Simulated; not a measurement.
# SiN radical: geometry and frequencies at several levels, part 1 of 2

The task, for SiN radical: geometry and frequencies at several levels. Spin multiplicity 2.

Computed with an electronic-structure code (the levels named in each step, unless a step's input says otherwise).

**The experiment to reproduce.**

From a printed reference work, data compilation, for the gas of NSi: rotational constant 0.731 cm⁻¹.

The runs below are set against these values where they give the same quantity.

### Step 1. The structure to begin with

Bond lengths: N1–Si2 1.568 Å.

Coordinates:

```xyz
2

N     0.0000    0.0000    0.0000
Si    0.0000    0.0000    1.5684
```

### Step 2. A rough first relaxation, PBE-D4/def2-SVP

The input, input.yaml:

```yaml
crystal:
  periodic: [false, false, false]
  atoms:
    - { symbol: "N", position_ang: [0.0, 0.0, 0.0] }
    - { symbol: Si, position_ang: [0.0, 0.0, 1.56837] }
magnetization:
  spin_polarized: true
  initial_magnetization: 1
basis:
  gaussian: { orbitals: def2-SVP }
hamiltonian:
  xc: pbe
  dispersion: d4
relax:
  f_tol: 0.03
  max_steps: 200
```

On the command line:

```console
$ dft run input.yaml --threads 2 --pin off --max-ram 5120MiB --backend cpu --events-out ev --progress --plain --runs-dir out
```

Standard output (excerpt; [...] marks lines left out):

```text
Warning: RAYON_NUM_THREADS=2 ignored (pool sized by the plan → 2); use --threads N
[...]
Functional definition: PBE
[...]
368 factors; their error is unknown
[...]
mean field -9354.60121626 eV, -343.7752539213 hartree, gradient 1.9e-5 eV, S^2 0.760671; 4 other end points of the search recorded, 0 dependent functions left out
[...]
reference -9354.60123590 eV, -343.7752546430 hartree; 11, 10 occupied and 21, 22 virtual orbitals, 368 factors
relax step   1: F+E_penalty+E_count = -9354.62785297 eV  Δ(F+E_penalty+E_count) = +0.000e0 eV  max|allowed force component| = 1.096e0 eV/Å  Δτ_max = 0.0000 Å  (90 SCF iters, accepted)
[...]
relax step   2: F+E_penalty+E_count = -9354.63713745 eV  Δ(F+E_penalty+E_count) = -9.284e-3 eV  max|allowed force component| = 5.235e-1 eV/Å  Δτ_max = 0.0058 Å  (34 SCF iters, accepted)
[...]
relax step   3: F+E_penalty+E_count = -9354.64003515 eV  Δ(F+E_penalty+E_count) = -2.898e-3 eV  max|allowed force component| = 2.117e-2 eV/Å  Δτ_max = 0.0054 Å  (34 SCF iters, accepted)
368 factors; their error is unknown
[...]
mean field -9354.61344898 eV, -343.7757034652 hartree, gradient 1.1e-5 eV, S^2 0.761766; 5 other end points of the search recorded, 0 dependent functions left out
[...]
reference -9354.61346864 eV, -343.7757041877 hartree; 11, 10 occupied and 21, 22 virtual orbitals, 368 factors
Total energy: -9354.64005481 eV, -343.7766812114 hartree
Atom 0 at     0.000000    -0.000000    -0.011124 Å, force    -0.000000    -0.000000    -0.021168 eV/Å
Atom 1 at    -0.000000     0.000000     1.579494 Å, force     0.000000     0.000000     0.021168 eV/Å
Dipole moment:     0.000000    -0.000000     0.484881 e Å
```

Run time: 4 s. Hardware: 2 threads of Intel Xeon Platinum 8259CL at 2.50GHz (Skylake/Cascade Lake), shared host; peak memory 0.1 GiB.

The steps of the relaxation:

| step | energy from step 1 (eV) | largest force component (eV/Å) |
| --- | --- | --- |
| 1 | 0.0000 | 1.0955 |
| 2 | -0.0093 | 0.5235 |
| 3 | -0.0122 | 0.0212 |

Step 1 is the start.

Before: Bond lengths: N1–Si2 1.568 Å.

After: Bond lengths: N1–Si2 1.591 Å.

### Step 3. Relaxation, PBE0-D4/def2-TZVPP

The input, input.yaml:

```yaml
crystal:
  periodic: [false, false, false]
  atoms:
    - { symbol: "N", position_ang: [0.0, 0.0, -0.01112395] }
    - { symbol: Si, position_ang: [0.0, 0.0, 1.57949395] }
magnetization:
  spin_polarized: true
  initial_magnetization: 1
basis:
  gaussian: { orbitals: def2-TZVPP }
hamiltonian:
  xc: pbe0
  dispersion: d4
relax:
  f_tol: 0.002
  max_steps: 150
```

On the command line:

```console
$ dft run input.yaml --threads 2 --pin off --max-ram 5120MiB --backend cpu --events-out ev --progress --plain --runs-dir out
```

Standard output (excerpt; [...] marks lines left out):

```text
Warning: RAYON_NUM_THREADS=2 ignored (pool sized by the plan → 2); use --threads N
[...]
Functional definition: PBE0
[...]
446 factors; their error is unknown
[...]
mean field -9359.53023934 eV, -343.9563921784 hartree, gradient 5.8e-6 eV, S^2 0.785884; 1 other end points of the search recorded, 0 dependent functions left out
[...]
reference -9359.53025787 eV, -343.9563928594 hartree; 11, 10 occupied and 62, 63 virtual orbitals, 446 factors
relax step   1: F+E_penalty+E_count = -9359.55208979 eV  Δ(F+E_penalty+E_count) = +0.000e0 eV  max|allowed force component| = 1.236e0 eV/Å  Δτ_max = 0.0000 Å  (70 SCF iters, accepted)
[...]
relax step   4: F+E_penalty+E_count = -9359.56927890 eV  Δ(F+E_penalty+E_count) = -8.799e-6 eV  max|allowed force component| = 2.066e-2 eV/Å  Δτ_max = 0.0006 Å  (48 SCF iters, accepted)
[...]
relax step   5: F+E_penalty+E_count = -9359.56928325 eV  Δ(F+E_penalty+E_count) = -4.350e-6 eV  max|allowed force component| = 4.065e-6 eV/Å  Δτ_max = 0.0002 Å  (44 SCF iters, accepted)
446 factors; their error is unknown
[...]
mean field -9359.54738397 eV, -343.9570222316 hartree, gradient 5.6e-6 eV, S^2 0.780545; 2 other end points of the search recorded, 0 dependent functions left out
[...]
reference -9359.54740258 eV, -343.9570229156 hartree; 11, 10 occupied and 62, 63 virtual orbitals, 446 factors
Total energy: -9359.56930186 eV, -343.9578276993 hartree
Atom 0 at     0.000000    -0.000000     0.002442 Å, force     0.000000    -0.000000     0.000004 eV/Å
Atom 1 at    -0.000000     0.000000     1.565928 Å, force    -0.000000     0.000000    -0.000004 eV/Å
Dipole moment:    -0.000000    -0.000000     0.552454 e Å
```

Wall time 17 s (2 threads of Intel Xeon Platinum 8259CL at 2.50GHz (Skylake/Cascade Lake), shared host); peak memory 0.17 GiB.

Step by step:

| step | energy from step 1 (eV) | largest force component (eV/Å) |
| --- | --- | --- |
| 1 | 0.0000 | 1.2357 |
| 2 | -0.0130 | 0.6251 |
| 3 | -0.0172 | 0.0360 |
| 4 | -0.0172 | 0.0207 |
| 5 | -0.0172 | 0.0000 |

Step 1 is the start.

Before: Bond lengths: N1–Si2 1.591 Å.

After: Bond lengths: N1–Si2 1.563 Å.

### Step 4. Frequencies, PBE0-D4/def2-TZVPP

The input, input.yaml:

```yaml
crystal:
  periodic: [false, false, false]
  atoms:
    - { symbol: "N", position_ang: [0.0, 0.0, 0.00244246] }
    - { symbol: Si, position_ang: [0.0, 0.0, 1.56592754] }
magnetization:
  spin_polarized: true
  initial_magnetization: 1
basis:
  gaussian: { orbitals: def2-TZVPP }
hamiltonian:
  xc: pbe0
  dispersion: d4
phonons: {}
```

On the command line:

```console
$ dft run input.yaml --threads 2 --pin off --max-ram 5120MiB --backend cpu --events-out ev --progress --plain --runs-dir out
```

Standard output (excerpt; [...] marks lines left out):

```text
Warning: RAYON_NUM_THREADS=2 ignored (pool sized by the plan → 2); use --threads N
[...]
[... 1 set-up line as earlier in the session ...]
[...]
446 factors; their error is unknown
[...]
mean field -9359.54738396 eV, -343.9570222316 hartree, gradient 4.8e-6 eV, S^2 0.780545; 1 other end points of the search recorded, 0 dependent functions left out
[...]
reference -9359.54740258 eV, -343.9570229155 hartree; 11, 10 occupied and 62, 63 virtual orbitals, 446 factors
[...]
446 factors; their error is unknown
mean field -9359.54738397 eV, -343.9570222318 hartree, gradient 1.1e-6 eV, S^2 0.780545; 0 other end points of the search recorded, 0 dependent functions left out
[...]
reference -9359.54740258 eV, -343.9570229157 hartree; 11, 10 occupied and 62, 63 virtual orbitals, 446 factors
[...]
446 factors; their error is unknown
[...]
reference -9359.54740258 eV, -343.9570229157 hartree; 11, 10 occupied and 62, 63 virtual orbitals, 446 factors
[...]
446 factors; their error is unknown
mean field -9359.54723577 eV, -343.9570167857 hartree, gradient 1.6e-6 eV, S^2 0.780982; 0 other end points of the search recorded, 0 dependent functions left out
[...]
reference -9359.54725437 eV, -343.9570174693 hartree; 11, 10 occupied and 62, 63 virtual orbitals, 446 factors
[...]
446 factors; their error is unknown
mean field -9359.54722521 eV, -343.9570163976 hartree, gradient 1.5e-6 eV, S^2 0.780118; 0 other end points of the search recorded, 0 dependent functions left out
[...]
reference -9359.54724383 eV, -343.9570170819 hartree; 11, 10 occupied and 62, 63 virtual orbitals, 446 factors
Total energy: -9359.56930186 eV, -343.9578276993 hartree
Atom 0 at     0.000000     0.000000     0.002442 Å, force     0.000000    -0.000000     0.000004 eV/Å
Atom 1 at     0.000000     0.000000     1.565928 Å, force    -0.000000     0.000000    -0.000004 eV/Å
Dipole moment:     0.000000    -0.000000     0.552454 e Å
Vibrations: 1195.38 cm⁻¹, zero-point energy 0.074104 eV
```

Run time: 14 s. Hardware: 2 threads of Intel Xeon Platinum 8259CL at 2.50GHz (Skylake/Cascade Lake), shared host; peak memory 0.17 GiB.

Harmonic frequencies (cm⁻¹; negative: imaginary): 1195.

### Step 5. Relaxation, PBE-D4/def2-TZVPP

Changes to input.yaml since step 4:

```diff
@@ -11,4 +11,6 @@
 hamiltonian:
-  xc: pbe0
+  xc: pbe
   dispersion: d4
-phonons: {}
+relax:
+  f_tol: 0.002
+  max_steps: 150
```

On the command line:

```console
$ dft run input.yaml --threads 2 --pin off --max-ram 5120MiB --backend cpu --events-out ev --progress --plain --runs-dir out
```

Standard output (excerpt; [...] marks lines left out):

```text
Warning: RAYON_NUM_THREADS=2 ignored (pool sized by the plan → 2); use --threads N
[...]
[... 1 set-up line as earlier in the session ...]
[...]
443 factors; their error is unknown
[...]
mean field -9359.20130541 eV, -343.9443040792 hartree, gradient 2.4e-5 eV, S^2 0.760731; 4 other end points of the search recorded, 0 dependent functions left out
[...]
reference -9359.20132956 eV, -343.9443049667 hartree; 11, 10 occupied and 62, 63 virtual orbitals, 443 factors
relax step   1: F+E_penalty+E_count = -9359.22795338 eV  Δ(F+E_penalty+E_count) = +0.000e0 eV  max|allowed force component| = 7.602e-1 eV/Å  Δτ_max = 0.0000 Å  (98 SCF iters, accepted)
[...]
relax step   3: F+E_penalty+E_count = -9359.23394977 eV  Δ(F+E_penalty+E_count) = -1.529e-3 eV  max|allowed force component| = 1.128e-2 eV/Å  Δτ_max = 0.0040 Å  (36 SCF iters, accepted)
[...]
relax step   4: F+E_penalty+E_count = -9359.23395117 eV  Δ(F+E_penalty+E_count) = -1.401e-6 eV  max|allowed force component| = 1.093e-4 eV/Å  Δτ_max = 0.0001 Å  (25 SCF iters, accepted)
443 factors; their error is unknown
[...]
mean field -9359.20733990 eV, -343.9445258428 hartree, gradient 1.9e-5 eV, S^2 0.761397; 5 other end points of the search recorded, 0 dependent functions left out
[...]
reference -9359.20736404 eV, -343.9445267297 hartree; 11, 10 occupied and 62, 63 virtual orbitals, 443 factors
Total energy: -9359.23397531 eV, -343.9455046759 hartree
Atom 0 at    -0.000000    -0.000000    -0.005564 Å, force    -0.000000     0.000000    -0.000109 eV/Å
Atom 1 at     0.000000     0.000000     1.573934 Å, force     0.000000    -0.000000     0.000109 eV/Å
Dipole moment:    -0.000000     0.000000     0.563637 e Å
```

Run time: 8.3 s. Hardware: 2 threads of Intel Xeon Platinum 8259CL at 2.50GHz (Skylake/Cascade Lake), shared host; peak memory 0.13 GiB.

The steps of the relaxation:

| step | E - E(step 1) (eV) | largest force component (eV/Å) |
| --- | --- | --- |
| 1 | 0.0000 | 0.7602 |
| 2 | -0.0045 | 0.3785 |
| 3 | -0.0060 | 0.0113 |
| 4 | -0.0060 | 0.0001 |

Step 1 is the start.

Before: Bond lengths: N1–Si2 1.563 Å.

After: Bond lengths: N1–Si2 1.579 Å.

### Step 6. Frequencies, PBE-D4/def2-TZVPP

The input, input.yaml:

```yaml
crystal:
  periodic: [false, false, false]
  atoms:
    - { symbol: "N", position_ang: [0.0, 0.0, -0.00556379] }
    - { symbol: Si, position_ang: [0.0, 0.0, 1.57393379] }
magnetization:
  spin_polarized: true
  initial_magnetization: 1
basis:
  gaussian: { orbitals: def2-TZVPP }
hamiltonian:
  xc: pbe
  dispersion: d4
phonons: {}
```

On the command line:

```console
$ dft run input.yaml --threads 2 --pin off --max-ram 5120MiB --backend cpu --events-out ev --progress --plain --runs-dir out
```

Standard output (excerpt; [...] marks lines left out):

```text
Warning: RAYON_NUM_THREADS=2 ignored (pool sized by the plan → 2); use --threads N
[...]
[... 1 set-up line as earlier in the session ...]
[...]
443 factors; their error is unknown
[...]
mean field -9359.20733990 eV, -343.9445258428 hartree, gradient 2.5e-6 eV, S^2 0.761397; 4 other end points of the search recorded, 0 dependent functions left out
[...]
reference -9359.20736404 eV, -343.9445267297 hartree; 11, 10 occupied and 62, 63 virtual orbitals, 443 factors
[...]
443 factors; their error is unknown
mean field -9359.20733991 eV, -343.9445258430 hartree, gradient 6.5e-7 eV, S^2 0.761397; 0 other end points of the search recorded, 0 dependent functions left out
[...]
reference -9359.20736404 eV, -343.9445267299 hartree; 11, 10 occupied and 62, 63 virtual orbitals, 443 factors
[...]
443 factors; their error is unknown
[...]
reference -9359.20736404 eV, -343.9445267299 hartree; 11, 10 occupied and 62, 63 virtual orbitals, 443 factors
[...]
443 factors; their error is unknown
mean field -9359.20720460 eV, -343.9445208706 hartree, gradient 1.4e-6 eV, S^2 0.761507; 0 other end points of the search recorded, 0 dependent functions left out
[...]
reference -9359.20722873 eV, -343.9445217574 hartree; 11, 10 occupied and 62, 63 virtual orbitals, 443 factors
[...]
443 factors; their error is unknown
[...]
mean field -9359.20719139 eV, -343.9445203851 hartree, gradient 1.3e-6 eV, S^2 0.761288; 0 other end points of the search recorded, 0 dependent functions left out
[...]
reference -9359.20721553 eV, -343.9445212721 hartree; 11, 10 occupied and 62, 63 virtual orbitals, 443 factors
Total energy: -9359.23397531 eV, -343.9455046758 hartree
Atom 0 at     0.000000     0.000000    -0.005564 Å, force     0.000000     0.000000    -0.000110 eV/Å
Atom 1 at     0.000000     0.000000     1.573934 Å, force    -0.000000    -0.000000     0.000110 eV/Å
Dipole moment:     0.000000     0.000000     0.563637 e Å
Vibrations: 1149.44 cm⁻¹, zero-point energy 0.071256 eV
```

It took 11 s on 2 threads of Intel Xeon Platinum 8259CL at 2.50GHz (Skylake/Cascade Lake), shared host; peak memory 0.14 GiB.

Harmonic frequencies (cm⁻¹; negative: imaginary): 1149.

### Step 7. Relaxation, r2SCAN-D4/def2-TZVPP

The input, input.yaml:

```yaml
crystal:
  periodic: [false, false, false]
  atoms:
    - { symbol: "N", position_ang: [0.0, 0.0, 0.00244246] }
    - { symbol: Si, position_ang: [0.0, 0.0, 1.56592754] }
magnetization:
  spin_polarized: true
  initial_magnetization: 1
basis:
  gaussian: { orbitals: def2-TZVPP }
hamiltonian:
  xc: r2scan
  dispersion: d4
relax:
  f_tol: 0.002
  max_steps: 150
```

On the command line:

```console
$ dft run input.yaml --threads 2 --pin off --max-ram 5120MiB --backend cpu --events-out ev --progress --plain --runs-dir out
```

Standard output (excerpt; [...] marks lines left out):

```text
Warning: RAYON_NUM_THREADS=2 ignored (pool sized by the plan → 2); use --threads N
[...]
Functional definition: r2SCAN
[...]
443 factors; their error is unknown
[...]
mean field -9363.18150722 eV, -344.0905737979 hartree, gradient 3.5e-6 eV, S^2 0.781341; 4 other end points of the search recorded, 0 dependent functions left out
[...]
reference -9363.18151673 eV, -344.0905741474 hartree; 11, 10 occupied and 62, 63 virtual orbitals, 443 factors
relax step   1: F+E_penalty+E_count = -9363.18683551 eV  Δ(F+E_penalty+E_count) = +0.000e0 eV  max|allowed force component| = 2.623e-1 eV/Å  Δτ_max = 0.0000 Å  (139 SCF iters, accepted)
[...]
relax step   2: F+E_penalty+E_count = -9363.18736667 eV  Δ(F+E_penalty+E_count) = -5.312e-4 eV  max|allowed force component| = 1.295e-1 eV/Å  Δτ_max = 0.0014 Å  (62 SCF iters, accepted)
[...]
relax step   3: F+E_penalty+E_count = -9363.18754020 eV  Δ(F+E_penalty+E_count) = -1.735e-4 eV  max|allowed force component| = 1.409e-3 eV/Å  Δτ_max = 0.0013 Å  (63 SCF iters, accepted)
443 factors; their error is unknown
[...]
mean field -9363.18221415 eV, -344.0905997773 hartree, gradient 1.4e-5 eV, S^2 0.782244; 5 other end points of the search recorded, 0 dependent functions left out
[...]
reference -9363.18222366 eV, -344.0906001268 hartree; 11, 10 occupied and 62, 63 virtual orbitals, 443 factors
Total energy: -9363.18754971 eV, -344.0907958555 hartree
Atom 0 at     0.000000    -0.000000    -0.000244 Å, force     0.000000     0.000000    -0.001409 eV/Å
Atom 1 at    -0.000000     0.000000     1.568614 Å, force    -0.000000    -0.000000     0.001409 eV/Å
Dipole moment:    -0.000000     0.000000     0.538599 e Å
```

Wall time 20 s (2 threads of Intel Xeon Platinum 8259CL at 2.50GHz (Skylake/Cascade Lake), shared host); peak memory 0.16 GiB.

Relaxation path:

```csv
step,E - E(step 1) (eV),largest force component (eV/Å)
1,0.0000,0.2623
2,-0.0005,0.1295
3,-0.0007,0.0014
```

Step 1 is the start.

Before: Bond lengths: N1–Si2 1.563 Å.

After: Bond lengths: N1–Si2 1.569 Å.

### Step 8. Frequencies, r2SCAN-D4/def2-TZVPP

The input, input.yaml:

```yaml
crystal:
  periodic: [false, false, false]
  atoms:
    - { symbol: "N", position_ang: [0.0, 0.0, -0.00024354] }
    - { symbol: Si, position_ang: [0.0, 0.0, 1.56861354] }
magnetization:
  spin_polarized: true
  initial_magnetization: 1
basis:
  gaussian: { orbitals: def2-TZVPP }
hamiltonian:
  xc: r2scan
  dispersion: d4
phonons: {}
```

On the command line:

```console
$ dft run input.yaml --threads 2 --pin off --max-ram 5120MiB --backend cpu --events-out ev --progress --plain --runs-dir out
```

Standard output (excerpt; [...] marks lines left out):

```text
Warning: RAYON_NUM_THREADS=2 ignored (pool sized by the plan → 2); use --threads N
[...]
[... 1 set-up line as earlier in the session ...]
[...]
443 factors; their error is unknown
[...]
mean field -9363.18221415 eV, -344.0905997773 hartree, gradient 3.3e-6 eV, S^2 0.782244; 4 other end points of the search recorded, 0 dependent functions left out
[...]
reference -9363.18222366 eV, -344.0906001268 hartree; 11, 10 occupied and 62, 63 virtual orbitals, 443 factors
[...]
443 factors; their error is unknown
mean field -9363.18221416 eV, -344.0905997774 hartree, gradient 6.5e-7 eV, S^2 0.782244; 0 other end points of the search recorded, 0 dependent functions left out
[...]
reference -9363.18222367 eV, -344.0906001269 hartree; 11, 10 occupied and 62, 63 virtual orbitals, 443 factors
[...]
443 factors; their error is unknown
[...]
reference -9363.18222367 eV, -344.0906001269 hartree; 11, 10 occupied and 62, 63 virtual orbitals, 443 factors
[...]
443 factors; their error is unknown
[...]
mean field -9363.18207003 eV, -344.0905944807 hartree, gradient 2.9e-6 eV, S^2 0.782678; 0 other end points of the search recorded, 0 dependent functions left out
[...]
reference -9363.18207954 eV, -344.0905948303 hartree; 11, 10 occupied and 62, 63 virtual orbitals, 443 factors
[...]
443 factors; their error is unknown
mean field -9363.18205943 eV, -344.0905940915 hartree, gradient 2.9e-6 eV, S^2 0.781818; 0 other end points of the search recorded, 0 dependent functions left out
[...]
reference -9363.18206895 eV, -344.0905944410 hartree; 11, 10 occupied and 62, 63 virtual orbitals, 443 factors
Total energy: -9363.18754971 eV, -344.0907958555 hartree
Atom 0 at     0.000000     0.000000    -0.000244 Å, force     0.000000     0.000000    -0.001413 eV/Å
Atom 1 at     0.000000     0.000000     1.568614 Å, force    -0.000000    -0.000000     0.001413 eV/Å
Dipole moment:    -0.000000     0.000000     0.538598 e Å
Vibrations: 1179.51 cm⁻¹, zero-point energy 0.073120 eV
```

It took 20 s on 2 threads of Intel Xeon Platinum 8259CL at 2.50GHz (Skylake/Cascade Lake), shared host; peak memory 0.16 GiB.

Harmonic frequencies (cm⁻¹; negative: imaginary): 1180.

### Step 9. Relaxation, B3LYP-D4/def2-TZVPP

The input, input.yaml:

```yaml
crystal:
  periodic: [false, false, false]
  atoms:
    - { symbol: "N", position_ang: [0.0, 0.0, 0.00244246] }
    - { symbol: Si, position_ang: [0.0, 0.0, 1.56592754] }
magnetization:
  spin_polarized: true
  initial_magnetization: 1
basis:
  gaussian: { orbitals: def2-TZVPP }
hamiltonian:
  xc: { name: B3LYP }
  dispersion: d4
relax:
  f_tol: 0.002
  max_steps: 150
```

On the command line:

```console
$ dft run input.yaml --threads 2 --pin off --max-ram 5120MiB --backend cpu --events-out ev --progress --plain --runs-dir out
```

Standard output (excerpt; [...] marks lines left out):

```text
Warning: RAYON_NUM_THREADS=2 ignored (pool sized by the plan → 2); use --threads N
[...]
Functional definition: B3LYP
[...]
446 factors; their error is unknown
[...]
mean field -9365.28766075 eV, -344.1679735125 hartree, gradient 1.2e-6 eV, S^2 0.770863; 1 other end points of the search recorded, 0 dependent functions left out
[...]
reference -9365.28781974 eV, -344.1679793552 hartree; 11, 10 occupied and 62, 63 virtual orbitals, 446 factors
relax step   1: F+E_penalty+E_count = -9365.33205961 eV  Δ(F+E_penalty+E_count) = +0.000e0 eV  max|allowed force component| = 1.740e-1 eV/Å  Δτ_max = 0.0000 Å  (67 SCF iters, accepted)
[...]
relax step   2: F+E_penalty+E_count = -9365.33229404 eV  Δ(F+E_penalty+E_count) = -2.344e-4 eV  max|allowed force component| = 8.659e-2 eV/Å  Δτ_max = 0.0009 Å  (45 SCF iters, accepted)
[...]
relax step   3: F+E_penalty+E_count = -9365.33237192 eV  Δ(F+E_penalty+E_count) = -7.788e-5 eV  max|allowed force component| = 6.053e-4 eV/Å  Δτ_max = 0.0009 Å  (46 SCF iters, accepted)
446 factors; their error is unknown
[...]
mean field -9365.28798661 eV, -344.1679854879 hartree, gradient 5.9e-6 eV, S^2 0.771236; 2 other end points of the search recorded, 0 dependent functions left out
[...]
reference -9365.28814561 eV, -344.1679913309 hartree; 11, 10 occupied and 62, 63 virtual orbitals, 446 factors
Total energy: -9365.33253092 eV, -344.1696224609 hartree
Atom 0 at    -0.000000    -0.000000     0.000648 Å, force     0.000000    -0.000000    -0.000605 eV/Å
Atom 1 at     0.000000     0.000000     1.567722 Å, force    -0.000000     0.000000     0.000605 eV/Å
Dipole moment:    -0.000000     0.000000     0.574038 e Å
```

Wall time 10 s (2 threads of Intel Xeon Platinum 8259CL at 2.50GHz (Skylake/Cascade Lake), shared host); peak memory 0.17 GiB.

Step by step:

```csv
step,E - E(step 1) (eV),largest force component (eV/Å)
1,0.0000,0.1740
2,-0.0002,0.0866
3,-0.0003,0.0006
```

Step 1 is the start.

Before: Bond lengths: N1–Si2 1.563 Å.

After: Bond lengths: N1–Si2 1.567 Å.

(Continued in part 2 of 2.)
